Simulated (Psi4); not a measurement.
# B3LYP/6-31G(d) (spherical functions) run of C4H12Si (tetramethylsilane)

Aim: the energy change on altering one bond length of C4H12Si (tetramethylsilane) at B3LYP/6-31G* (spherical functions), from 2 runs. 

The calculation is run with Psi4 1.11.

**Experimental background.**

Tetramethylsilane, $\mathrm{Si(CH_3)_4}$: measured properties of the free molecule

Gas electron diffraction gives an Si–C bond length of $1.875\ \text{Å}$ [3], a compiled value. The compiled C–H bond dissociation enthalpy, for loss of H to form $\mathrm{(CH_3)_3SiCH_2}$, is $415.1 \pm 4.2\ \mathrm{kJ\,mol^{-1}}$ at $298\ \mathrm{K}$ [1]. Zero-point energy lowers it by some $30$–$40\ \mathrm{kJ\,mol^{-1}}$ relative to a difference of bare electronic energies, far more than the quoted uncertainty.

Photoelectron spectroscopy of the gas places the Si 2p level at a binding energy of $105.8\ \mathrm{eV}$ [4]. The geminal H–H coupling within a methyl group, from $^1\mathrm{H}$ NMR, is $^2J = -14.1\ \mathrm{Hz}$ [5]; it was probably measured in the liquid rather than the gas and, since the protons are equivalent, likely derived from an H–D coupling.

Photoionisation gives an appearance energy of $13.81 \pm 0.02\ \mathrm{eV}$ for $\mathrm{CH_5Si^+}$ formed with $\mathrm{C_2H_4}$ and $\mathrm{CH_3}$, approximately corrected for hot bands [2]. Because this fragmentation requires rearrangement, the figure is best treated as an upper limit to the reaction enthalpy.

Compiled activation energies for hydrogen abstraction come from Arrhenius fits to gas kinetics, and are not barrier heights on the potential surface. They are $7.2\ \mathrm{kcal\,mol^{-1}}$ for attack by $\mathrm{CF_3}$ and $11.4\ \mathrm{kcal\,mol^{-1}}$ for $\mathrm{C_2H_5}$ [6]. The value for $\mathrm{CH_3}$, $11.0\ \mathrm{kcal\,mol^{-1}}$, is an older determination, and others in the same compilation are lower, near $10\ \mathrm{kcal\,mol^{-1}}$ [6]; it is therefore doubtful.

Sources

[1] a printed reference work, on bond dissociation energies of polyatomic molecules
[2] a printed reference work, on ionization and appearance potentials of silicon compounds
[3] a printed reference work, on gas-phase molecular structures of organic and organometallic molecules
[4] a printed reference work, on core-level binding energies from photoelectron spectroscopy
[5] a printed reference work, on proton NMR spin systems and coupling constants
[6] a printed reference work, on gas-phase hydrogen abstraction by radicals from silanes

The runs below aren't set against these values.

### 1 The system as given

C4H12Si has 17 atoms, charge 0, and is taken as a singlet. SMILES: `C[Si](C)(C)C`. The shape is that of a PBE0-D4/def2-TZVP optimisation.

Bond lengths: C1–Si2 1.876 Å, Si2–C3 1.876 Å, Si2–C4 1.876 Å, Si2–C5 1.876 Å, C1–H6 1.093 Å, C1–H7 1.093 Å, C1–H8 1.093 Å, C3–H9 1.093 Å, C3–H10 1.093 Å, C3–H11 1.093 Å, C4–H12 1.093 Å, C4–H13 1.093 Å, C4–H14 1.093 Å, C5–H15 1.093 Å, C5–H16 1.093 Å, C5–H17 1.093 Å. Some angles: C1–Si2–C3 109.5°, C1–Si2–C4 109.5°, C1–Si2–C5 109.5°, C3–Si2–C4 109.5°, C3–Si2–C5 109.5°, C4–Si2–C5 109.5°, Si2–C1–H6 111.2°, Si2–C1–H7 111.2°, Si2–C1–H8 111.2°, Si2–C3–H9 111.2°.

### 2 A single-point energy at B3LYP/6-31G(d) (spherical functions)

Contents of c4h12si.xyz:

```xyz
17
C4H12Si
C     -0.369270     0.858680    -1.626320
Si    -0.000040     0.000030     0.000050
C      1.621840     0.640630     0.691330
C      0.128820    -1.849550    -0.284830
C     -1.381400     0.350260     1.219860
H     -0.449460     1.940930    -1.492250
H     -1.311550     0.505580    -2.054230
H      0.420030     0.671710    -2.359630
H      1.865720     0.155310     1.640370
H      1.576460     1.718340     0.870620
H      2.447590     0.452770    -0.000420
H      0.343320    -2.378710     0.647710
H      0.928170    -2.085290    -0.992750
H     -0.803640    -2.252680    -0.689400
H     -2.341810    -0.012860     0.843790
H     -1.193700    -0.138250     2.179960
H     -1.481050     1.423130     1.406160
```

Contents of run.py:

```python
import psi4

psi4.set_memory(1600000000)
psi4.set_num_threads(1)
psi4.set_output_file('c4h12si.out', False)

with open('c4h12si.xyz') as f:
    atoms = ''.join(f.readlines()[2:])
mol = psi4.geometry('0 1\n' + atoms + 'symmetry c1\nno_reorient\nno_com')

psi4.set_options({
    'basis': '6-31G*',
    'puream': True,
    'e_convergence': 1e-09,
    'd_convergence': 1e-08,
    'scf_type': 'pk',
    'dft_radial_points': 99,
    'dft_spherical_points': 590,
})

result, w = psi4.energy('b3lyp', return_wfn=True)
psi4.oeprop(w, 'MULLIKEN_CHARGES', 'DIPOLE', 'MAYER_INDICES')
print(f'total energy {result:.8f} hartree = {result * 27.211386:.5f} eV')
```

Started as:

```
$ python run.py
```

c4h12si.out, cut to the lines that bear on the results:

```text
[...]
  Running in c1 symmetry.
[...]
  Nuclear repulsion =  246.395848337024916
[...]
  Multiplicity = 1
[...]
  Nalpha       = 25
  Nbeta        = 25
[...]
    Number of basis functions: 98
[...]
   @RKS iter   1:  -448.50014044448346   -2.44958e-01   1.16565e-02 ADIIS/DIIS
[...]
   @RKS iter  10:  -449.18626812017118   -1.02318e-12   3.22613e-10 DIIS
[...]
    Orbital Energies [Eh]
    ---------------------
    Doubly Occupied:
       1A    -66.091825     2A    -10.143418     3A    -10.143414
       4A    -10.143411     5A    -10.143391     6A     -5.248540
       7A     -3.606664     8A     -3.606664     9A     -3.606664
      10A     -0.714691    11A     -0.670801    12A     -0.670796
      13A     -0.670791    14A     -0.450402    15A     -0.407946
      16A     -0.407944    17A     -0.407942    18A     -0.392350
      19A     -0.392341    20A     -0.374385    21A     -0.374384
      22A     -0.374383    23A     -0.288674    24A     -0.288667
      25A     -0.288660
[...]
  @RKS Final Energy:  -449.18626812017118
   => Energetics <=
    Nuclear Repulsion Energy =            246.3958483370249155
    One-Electron Energy =               -1104.0214292064865731
    Two-Electron Energy =                 446.6013159491162128
    DFT Exchange-Correlation Energy =     -38.1620031998257971
    Empirical Dispersion Energy =           0.0000000000000000
    VV10 Nonlocal Energy =                  0.0000000000000000
    Total Energy =                       -449.1862681201711780
[...]
 Multipole Moments:
 ------------------------------------------------------------------------------------
     Multipole            Electronic (a.u.)      Nuclear  (a.u.)        Total (a.u.)
 ------------------------------------------------------------------------------------
 L = 1.  Multiply by 2.5417464519 to convert [e a0] to [Debye]
 Dipole X            :          0.0009687           -0.0010205           -0.0000517
 Dipole Y            :         -0.0009394            0.0009827            0.0000432
 Dipole Z            :         -0.0015993            0.0016441            0.0000447
 Magnitude           :                                                    0.0000809
[...]
  Mulliken Charges: (a.u.)
   Center  Symbol    Alpha    Beta     Spin     Total
       1     C     3.32590  3.32590  0.00000 -0.65180
       2    SI     6.64069  6.64069  0.00000  0.71862
       3     C     3.32590  3.32590  0.00000 -0.65179
       4     C     3.32589  3.32589  0.00000 -0.65178
       5     C     3.32589  3.32589  0.00000 -0.65179
       6     H     0.42131  0.42131  0.00000  0.15738
       7     H     0.42131  0.42131  0.00000  0.15738
       8     H     0.42131  0.42131  0.00000  0.15738
       9     H     0.42131  0.42131  0.00000  0.15738
      10     H     0.42132  0.42132  0.00000  0.15737
      11     H     0.42131  0.42131  0.00000  0.15738
[...]
```

On the terminal:

```text
total energy -449.18626812 hartree = -12222.98093 eV
```

Wall time 35 s (1 thread of Intel Xeon Platinum 8488C (Sapphire Rapids), shared host); peak memory 0.9 GiB.

### 3 The distorted shape, same level

Contents of job.dat:

```
memory 1600 MB

molecule {
  C
  Si 1 R2
  C 2 R3 1 A3
  C 2 R4 1 A4 3 D4
  C 2 R5 1 A5 4 D5
  H 1 R6 2 A6 4 D6
  H 1 R7 6 A7 2 D7
  H 1 R8 6 A8 7 D8
  H 3 R9 2 A9 1 D9
  H 3 R10 9 A10 2 D10
  H 3 R11 10 A11 9 D11
  H 4 R12 2 A12 1 D12
  H 4 R13 12 A13 2 D13
  H 4 R14 12 A14 13 D14
  H 5 R15 2 A15 1 D15
  H 5 R16 15 A16 2 D16
  H 5 R17 15 A17 16 D17

  R2 = 1.875817
  R3 = 1.875828
  A3 = 109.47414
  R4 = 1.875822
  A4 = 109.4626
  D4 = -119.99378
  R5 = 1.875834
  A5 = 109.47451
  D5 = -120.00456
  R6 = 1.093467
  A6 = 111.17277
  D6 = -179.94768
  R7 = 1.093471
  A7 = 107.72145
  D7 = 122.02587
  R8 = 1.093479
  A8 = 107.72163
  D8 = 115.94873
  R9 = 1.093476
  A9 = 111.16842
  D9 = -179.84749
  R10 = 1.093464
  A10 = 107.72127
  D10 = 122.02497
  R11 = 1.093468
  A11 = 107.72175
  D11 = -115.94943
  R12 = 1.093458
  A12 = 111.1689
  D12 = -179.95731
  R13 = 1.093474
  A13 = 107.72195
  D13 = 122.02469
  R14 = 1.093468
  A14 = 107.72261
  D14 = 115.94923
  R15 = 1.093468
  A15 = 111.17037
  D15 = 60.00871
  R16 = 1.4215
  A16 = 107.72128
  D16 = -122.02785
  R17 = 1.093475
  A17 = 107.72069
  D17 = -115.94915
  units angstrom
  symmetry c1
}

set {
  basis 6-31G*
  puream true
  e_convergence 1e-09
  d_convergence 1e-08
  scf_type pk
  dft_radial_points 99
  dft_spherical_points 590
}

E, wfn = energy('b3lyp', return_wfn=True)
oeprop(wfn, 'LOWDIN_CHARGES', 'DIPOLE', 'MAYER_INDICES', title='B3LYP')
print_variables()
```

Started as:

```
$ psi4 -n 1 job.dat job.out
```

job.out, cut to the lines that bear on the results:

```text
[...]
  Running in c1 symmetry.
[...]
  Nuclear repulsion =  245.206920122587007
[...]
  Multiplicity = 1
[...]
  Nalpha       = 25
  Nbeta        = 25
[...]
    Number of basis functions: 98
[...]
   @RKS iter   1:  -448.45058064927235   -3.03506e-01   1.16540e-02 ADIIS/DIIS
[...]
   @RKS iter  11:  -449.15041637483205   -5.51381e-12   2.50621e-09 DIIS
[...]
    Orbital Energies [Eh]
    ---------------------
    Doubly Occupied:
       1A    -66.094486     2A    -10.173441     3A    -10.146565
       4A    -10.143562     5A    -10.143550     6A     -5.251045
       7A     -3.609290     8A     -3.609130     9A     -3.609114
      10A     -0.713601    11A     -0.672656    12A     -0.670872
      13A     -0.658494    14A     -0.450905    15A     -0.410941
      16A     -0.409028    17A     -0.402621    18A     -0.394367
      19A     -0.388181    20A     -0.376379    21A     -0.375152
      22A     -0.346671    23A     -0.291503    24A     -0.289332
      25A     -0.287696
[...]
  @RKS Final Energy:  -449.15041637483205
   => Energetics <=
    Nuclear Repulsion Energy =            245.2069201225870074
    One-Electron Energy =               -1101.6037092277324518
    Two-Electron Energy =                 445.3349963582513737
    DFT Exchange-Correlation Energy =     -38.0886236279379560
    Empirical Dispersion Energy =           0.0000000000000000
    VV10 Nonlocal Energy =                  0.0000000000000000
    Total Energy =                       -449.1504163748320479
[...]
 Multipole Moments:
 ------------------------------------------------------------------------------------
     Multipole            Electronic (a.u.)      Nuclear  (a.u.)        Total (a.u.)
 ------------------------------------------------------------------------------------
 L = 1.  Multiply by 2.5417464519 to convert [e a0] to [Debye]
 Dipole X            :         -0.0230632            0.0064550           -0.0166082
 Dipole Y            :         -0.0133820            0.0038029           -0.0095791
 Dipole Z            :         -0.4012980            0.2649525           -0.1363455
 Magnitude           :                                                    0.1376869
[...]
```

Run time: 37 s. Hardware: 1 thread of Intel Xeon Platinum 8488C (Sapphire Rapids), shared host; peak memory 0.9 GiB.

### 4 Results

Level: B3LYP/6-31G* (spherical functions).

| quantity | value |
| --- | --- |
| first shape: total energy | -449.18627 Eh |
| first shape: dipole moment | 0.00 D |
| first shape: HOMO energy | -7.85 eV |
| first shape: LUMO energy | 2.06 eV |
| first shape: HOMO–LUMO gap | 9.92 eV |
| distorted shape: total energy | -449.15042 Eh |
| distorted shape: dipole moment | 0.35 D |
| distorted shape: HOMO energy | -7.83 eV |
| distorted shape: LUMO energy | 1.21 eV |
| distorted shape: HOMO–LUMO gap | 9.03 eV |
| energy change with the C5–H16 bond stretched from 1.093 to 1.421 Å | 0.976 eV |

**Reading.** With the C5–H16 bond stretched from 1.093 to 1.421 Å the energy rises by 0.98 eV (94.1 kJ/mol). The first shape isn't relaxed at this level, so the change isn't measured from a minimum.
